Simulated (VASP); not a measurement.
# ZnS (P6_3mc) in VASP: a series of runs

Runs on ZnS. Level: PBEsol. Tasks: single point, relaxation of cell and atoms.

All numbers are computed with VASP 6.6.1; they aren't measurements. Logs are shortened: lines on timing, memory, paths and dates and some standing lists are left out, and cuts for length are marked.

**Experimental background.**

A printed reference work, monograph reports, for a bulk crystal of ZnS at 4 K: band gap 3.911 eV (direct).

How close the calculation comes is told below.

**1. The structure**

It takes space group P6_3mc (No. 186, hexagonal). Conventional cell: a = 3.782 Å, b = 3.782 Å, c = 6.208 Å, α = 90.00°, β = 90.00°, γ = 120.00°. Zn (site symmetry 3m) is surrounded by 4 S at 2.32 Å. S (site symmetry 3m) has 4 Zn at 2.32 Å as nearest neighbours.

The cell was built by a generator and isn't the measured one.

**2. Single point, PBEsol**

INCAR

```
ALGO = Normal ; EDIFF = 1E-7
ENCUT = 520 ; GGA = PS
ISIF = 2 ; ISMEAR = 0
LASPH = T ; LCHARG = F
LREAL = F ; LWAVE = F
NBANDS = 26 ; NELM = 100
PREC = Accurate ; SIGMA = 0.02
```

KPOINTS

```
k-points
0
Gamma
  9 9 4
```

POSCAR

```
ZnS
1.0
    3.7821639157      0.0000000000      0.0000000000
   -1.8910819578      3.2754500323      0.0000000000
    0.0000000000      0.0000000000      6.2077169553
Zn S
2 2
Direct
    0.3333333333      0.6666666667      0.0004328093
    0.6666666667      0.3333333333      0.5004328093
    0.3333333333      0.6666666667      0.3745671907
    0.6666666667      0.3333333333      0.8745671907
```

Potentials or basis: VASP PAW PBE potentials, release 64 (Zn, S).

The run is started by

```console
$ cat potpaw_PBE.64/Zn/POTCAR potpaw_PBE.64/S/POTCAR > POTCAR
$ mpirun -np 1 vasp_std > vasp.out
```

OUTCAR:

```text
EDIFF = 1E-7
   ENCUT = 520
   GGA = PS
   ISIF = 2
   ISMEAR = 0
   LASPH = T
   LREAL = F
   NELM = 100
   PREC = Accurate

 ion  position               nearest neighbor table
   1  0.333  0.667  0.000-   4 2.32   4 2.32   4 2.32   3 2.32
   2  0.667  0.333  0.500-   3 2.32   3 2.32   3 2.32   4 2.32
   3  0.333  0.667  0.375-   2 2.32   2 2.32   2 2.32   1 2.32
   4  0.667  0.333  0.875-   1 2.32   1 2.32   1 2.32   2 2.32

  LATTYP: Found a hexagonal cell.
 ALAT       =     3.7821639157
 C/A-ratio  =     1.6413135691

  Lattice vectors:

 A1 = (   3.7821639157,   0.0000000000,   0.0000000000)
 A2 = (  -1.8910819578,   3.2754500323,   0.0000000000)
 A3 = (   0.0000000000,   0.0000000000,   6.2077169553)

Analysis of symmetry for initial positions (statically):
=====================================================================
 Subroutine PRICEL returns:
 Original cell was already a primitive cell.

 Routine SETGRP: Setting up the symmetry group for a
 hexagonal supercell.

 Subroutine GETGRP returns: Found 12 space group operations
 (whereof  6 operations were pure point group operations)
 out of a pool of 24 trial point group operations.

The static configuration has the point symmetry C_3v.
 The point group associated with its full space group is C_6v.

Analysis of symmetry for dynamics (positions and initial velocities):
=====================================================================
 Subroutine PRICEL returns:
 Original cell was already a primitive cell.

 Routine SETGRP: Setting up the symmetry group for a
 hexagonal supercell.

 Subroutine GETGRP returns: Found 12 space group operations
 (whereof  6 operations were pure point group operations)
 out of a pool of 24 trial point group operations.

The dynamic configuration has the point symmetry C_3v.
 The point group associated with its full space group is C_6v.

 Subroutine INISYM returns: Found 12 space group operations
 (whereof  6 operations are pure point group operations),
 and found     1 'primitive' translations

----------------------------------------------------------------------------------------

                                     Primitive cell

  volume of cell :      76.9030

  direct lattice vectors                    reciprocal lattice vectors
     3.782163916  0.000000000  0.000000000     0.264398906  0.152650779  0.000000000
    -1.891081958  3.275450032  0.000000000     0.000000000  0.305301559  0.000000000
     0.000000000  0.000000000  6.207716955     0.000000000  0.000000000  0.161089819

  length of vectors
     3.782163916  3.782163916  6.207716955     0.305301559  0.305301559  0.161089819

  position of ions in fractional coordinates (direct lattice)
     0.333333333  0.666666667  0.000432809
     0.666666667  0.333333333  0.500432809
     0.333333333  0.666666667  0.374567191
     0.666666667  0.333333333  0.874567191

  ion indices of the primitive-cell ions
   primitive index   ion index
                 1           1
                 2           2
                 3           3
                 4           4

----------------------------------------------------------------------------------------

 KPOINTS: k-points

Automatic generation of k-mesh.
 Grid dimensions read from file:
 generate k-points for:    9    9    4

 Generating k-lattice:

  Cartesian coordinates                     Fractional coordinates (reciprocal lattice)
     0.029377656  0.016961198  0.000000000     0.111111111 -0.000000000  0.000000000
     0.000000000  0.033922395  0.000000000     0.000000000  0.111111111  0.000000000
     0.000000000  0.000000000  0.040272455     0.000000000  0.000000000  0.250000000

  Length of vectors
     0.033922395  0.033922395  0.040272455

  Shift w.r.t. Gamma in fractional coordinates (k-lattice)
     0.000000000  0.000000000  0.000000000

 Subroutine IBZKPT returns following result:
 ===========================================

 Found     36 irreducible k-points:

 Following reciprocal coordinates:
            Coordinates               Weight
  0.000000  0.000000  0.000000      1.000000
  0.111111 -0.000000  0.000000      6.000000
  0.222222 -0.000000  0.000000      6.000000
  0.333333  0.000000  0.000000      6.000000
  0.444444 -0.000000  0.000000      6.000000
  0.111111  0.111111  0.000000      6.000000
[... 16 lines left out ...]
  0.333333  0.222222  0.250000     24.000000
  0.333333  0.333333  0.250000      4.000000
 [... further k-points ...]
   k-points           NKPTS =     36   k-points in BZ     NKDIM =     36   number of bands    NBANDS=     26
   number of dos      NEDOS =    301   number of ions     NIONS =      4
   total plane-waves  NPLWV =  37632
   dimension x,y,z NGX =    28 NGY =   28 NGZ =   48
   dimension x,y,z NGXF=    56 NGYF=   56 NGZF=   96
   ions per type =               2   2
   NGX,Y,Z   is equivalent  to a cutoff of  12.31, 12.31, 12.85 a.u.
   NGXF,Y,Z  is equivalent  to a cutoff of  24.61, 24.61, 25.71 a.u.
 SYSTEM =  unknown system
   PREC   = accura    normal or accurate (medium, high low for compatibility)
   ISTART =      0    job   : 0-new  1-cont  2-samecut
   ICHARG =      2    charge: 1-file 2-atom 10-const
   ISPIN  =      1    spin polarized calculation?
   LNONCOLLINEAR =      F non collinear calculations
   LSORBIT =      F    spin-orbit coupling
   LASPH  =      T    aspherical Exc in radial PAW
   ENCUT  =  520.0 eV  38.22 Ry    6.18 a.u.   7.03  7.03 11.54*2*pi/ulx,y,z
   NELM   =    100;   NELMIN=  2; NELMDL= -5     # of ELM steps
   EDIFF  = 0.1E-06   stopping-criterion for ELM
   LREAL  =      F    real-space projection
   EDIFFG = 0.1E-05   stopping-criterion for IOM
   NSW    =      0    number of steps for IOM
   IBRION =     -1    ionic relax: 0-MD 1-quasi-New 2-CG
   NFREE  =      0    steps in history (QN), initial steepest desc. (CG)
   ISIF   =      2    stress and relaxation
   ISYM   =      2    0-nonsym 1-usesym 2-fastsym
   POTIM  = 0.5000    time-step for ionic-motion
   TEBEG  =    0.0;   TEEND  =   0.0 temperature during run
   PSTRESS=    0.0 pullay stress
   NELECT =      36.0000    total number of electrons
   NUPDOWN=      -1.0000    fix difference up-down
   EMIN   =  10.00;   EMAX   =-10.00  energy-range for DOS
   EFERMI =   0.00;   METHOD = LEGACY
   ISMEAR =     0;   SIGMA  =   0.02  broadening in eV -4-tet -1-fermi 0-gaus
   EFERMI_NEDOS =   21; number of points for ismear=-14 and -15
   IALGO  =     38    algorithm
   IMIX   =      4    mixing-type and parameters
     AMIX     =   0.40;   BMIX     =  1.00
     AMIX_MAG =   1.60;   BMIX_MAG =  1.00
  volume/ion in A,a.u.               =      19.23       129.74
  Fermi-wavevector in a.u.,A,eV,Ry     =   1.271144  2.402113 21.984373  1.615806
  Thomas-Fermi vector in A             =   2.404093
   LORBIT       =      0    0 simple, 1 ext, 2 COOP (PROOUT), +10 PAW based schemes
   GGA     = PS    functional components
   LHFCALC =     F    Hartree Fock is set to
   AEXX    =    0.0000 exact exchange contribution
   IVDW    =     0    specifies the selected vdW correction
   LEPSILON=     F    determine dielectric tensor
   LRPA    =     F    only Hartree local field effects (RPA)
 non-spin polarized calculation
 Gauss-broadening in eV      SIGMA  =   0.02
  energy-cutoff  :      520.00
  volume of cell :       76.90
 maximum number of plane-waves:      2087
   NGX = 15   NGY = 15   NGZ = 23

 number of electron      35.9999970 magnetization

 Free energy of the ion-electron system (eV)
  ---------------------------------------------------
  ext. energy  EPLUGINS =         0.00000000
  ---------------------------------------------------
  free energy    TOTEN  =       -15.16722998 eV

  energy without entropy =      -15.16722998  energy(sigma->0) =      -15.16722998

 E-fermi :   2.3870     XC(G=0):  -9.9638

 val. band max:        2.2780505548   @ k =   0.0000   0.0000   0.0000
 cond. band min:       4.4392294213   @ k =   0.0000   0.0000   0.0000
 fundamental gap:      2.1611788666
 Fermi energy:         2.3870467559

 k-point     1 :       0.0000    0.0000    0.0000
  band No.  band energies     occupation
      1     -11.0894      2.00000
      2     -10.0926      2.00000
      3      -4.2105      2.00000
      4      -4.1937      2.00000
      5      -4.1937      2.00000
      6      -4.1080      2.00000
[... 18 lines left out ...]
     25       9.9062      0.00000
     26      11.4776      0.00000

 k-point     2 :       0.1111   -0.0000    0.0000
  band No.  band energies     occupation
      1     -11.0014      2.00000
      2     -10.0430      2.00000
      3      -4.2070      2.00000
      4      -4.1881      2.00000
      5      -4.1764      2.00000
      6      -4.1000      2.00000
[... 18 lines left out ...]
     25      10.2939      0.00000
     26      10.9108      0.00000

 k-point     3 :       0.2222   -0.0000    0.0000
  band No.  band energies     occupation
      1     -10.7584      2.00000
      2      -9.9201      2.00000
      3      -4.2198      2.00000
      4      -4.1533      2.00000
      5      -4.1371      2.00000
      6      -4.0583      2.00000
[... 18 lines left out ...]
     25      10.4447      0.00000
     26      11.1301      0.00000

 k-point     4 :       0.3333    0.0000    0.0000
  band No.  band energies     occupation
      1     -10.4299      2.00000
      2      -9.7976      2.00000
      3      -4.2143      2.00000
      4      -4.1150      2.00000
      5      -4.1032      2.00000
      6      -3.9570      2.00000
[... 18 lines left out ...]
     25      10.8647      0.00000
     26      11.9810      0.00000

 k-point     5 :       0.4444   -0.0000    0.0000
  band No.  band energies     occupation
      1     -10.1524      2.00000
      2      -9.7568      2.00000
      3      -4.1987      2.00000
      4      -4.0881      2.00000
      5      -4.0268      2.00000
      6      -3.9042      2.00000
[... 18 lines left out ...]
     25      11.2370      0.00000
     26      13.4971      0.00000

 k-point     6 :       0.1111    0.1111    0.0000
  band No.  band energies     occupation
      1     -10.8356      2.00000
      2      -9.9566      2.00000
      3      -4.2081      2.00000
      4      -4.1592      2.00000
      5      -4.1567      2.00000
      6      -4.0814      2.00000
[... 427 lines left out ...]
 k-point    21 :       0.4444    0.1111    0.2500
  band No.  band energies     occupation
      1     -10.0161      2.00000
      2      -9.7975      2.00000
      3      -4.1936      2.00000
      4      -4.0662      2.00000
      5      -4.0652      2.00000
      6      -3.9065      2.00000
[... 18 lines left out ...]
     25      11.6061      0.00000
     26      12.6980      0.00000

 k-point    22 :       0.2222    0.2222    0.2500
  band No.  band energies     occupation
      1     -10.1891      2.00000
      2      -9.8314      2.00000
      3      -4.1457      2.00000
      4      -4.1385      2.00000
      5      -4.0264      2.00000
      6      -3.9921      2.00000
[... 18 lines left out ...]
     25      10.5262      0.00000
     26      11.7110      0.00000

 k-point    23 :       0.3333    0.2222    0.2500
  band No.  band energies     occupation
      1      -9.9710      2.00000
      2      -9.7906      2.00000
      3      -4.1512      2.00000
      4      -4.0729      2.00000
      5      -4.0059      2.00000
      6      -3.9082      2.00000
[... 18 lines left out ...]
     25      11.4414      0.00000
     26      12.0692      0.00000

 k-point    24 :       0.3333    0.3333    0.2500
  band No.  band energies     occupation
      1      -9.8361      2.00000
      2      -9.8361      2.00000
      3      -4.1435      2.00000
      4      -4.0239      2.00000
      5      -4.0239      2.00000
      6      -3.8992      2.00000
[... 18 lines left out ...]
     25      12.1958      0.00000
     26      12.5654      0.00000

 [... further k-points ...]

------------------------ aborting loop because EDIFF is reached ----------------------------------------

  FORCE on cell =-STRESS in cart. coord.  units (eV):
  Direction    XX          YY          ZZ          XY          YZ          ZX
  --------------------------------------------------------------------------------------
  -------------------------------------------------------------------------------------
  Total        0.0923289      0.0923289      0.1005151      0.0000000      0.0000000      0.0000000
  in kB        1.9235577      1.9235577      2.0941055      0.0000000      0.0000000      0.0000000
  external PRESSURE =       1.9804069 kB  Pullay stress =       0.0000000 kB

 VOLUME and BASIS-vectors are now :
 -----------------------------------------------------------------------------
  energy-cutoff  :      520.00
  volume of cell :       76.90
      direct lattice vectors                 reciprocal lattice vectors
     3.782163916  0.000000000  0.000000000     0.264398906  0.152650779  0.000000000
    -1.891081958  3.275450032  0.000000000     0.000000000  0.305301559  0.000000000
     0.000000000  0.000000000  6.207716955     0.000000000  0.000000000  0.161089819

 POSITION                                       TOTAL-FORCE (eV/Angst)
 -----------------------------------------------------------------------------------
     -0.00000      2.18363      0.00269         0.000000      0.000000     -0.000738
      1.89108      1.09182      3.10655        -0.000000      0.000000     -0.000738
     -0.00000      2.18363      2.32521        -0.000000      0.000000      0.000738
      1.89108      1.09182      5.42907        -0.000000      0.000000      0.000738
 -----------------------------------------------------------------------------------
    total drift:                               -0.000001     -0.000001      0.000440

  FREE ENERGIE OF THE ION-ELECTRON SYSTEM (eV)
  ---------------------------------------------------
  free  energy   TOTEN  =       -15.1672299776 eV

  energy  without entropy=      -15.1672299776  energy(sigma->0) =      -15.16722998
```

Run time: 32 s. Hardware: 1 thread of Intel Xeon 6975P-C (Granite Rapids), shared host; peak memory 0.21 GiB.

Results:

| Property | Result |
| --- | --- |
| Free energy | -15.1672 eV |
| Pressure | 0.2 GPa |
| Band gap on the k mesh | 2.16 eV, direct |

Caveat: the PAW data sets were made with another functional, which shifts forces and pressure a little.

[end of part 1 of 2]
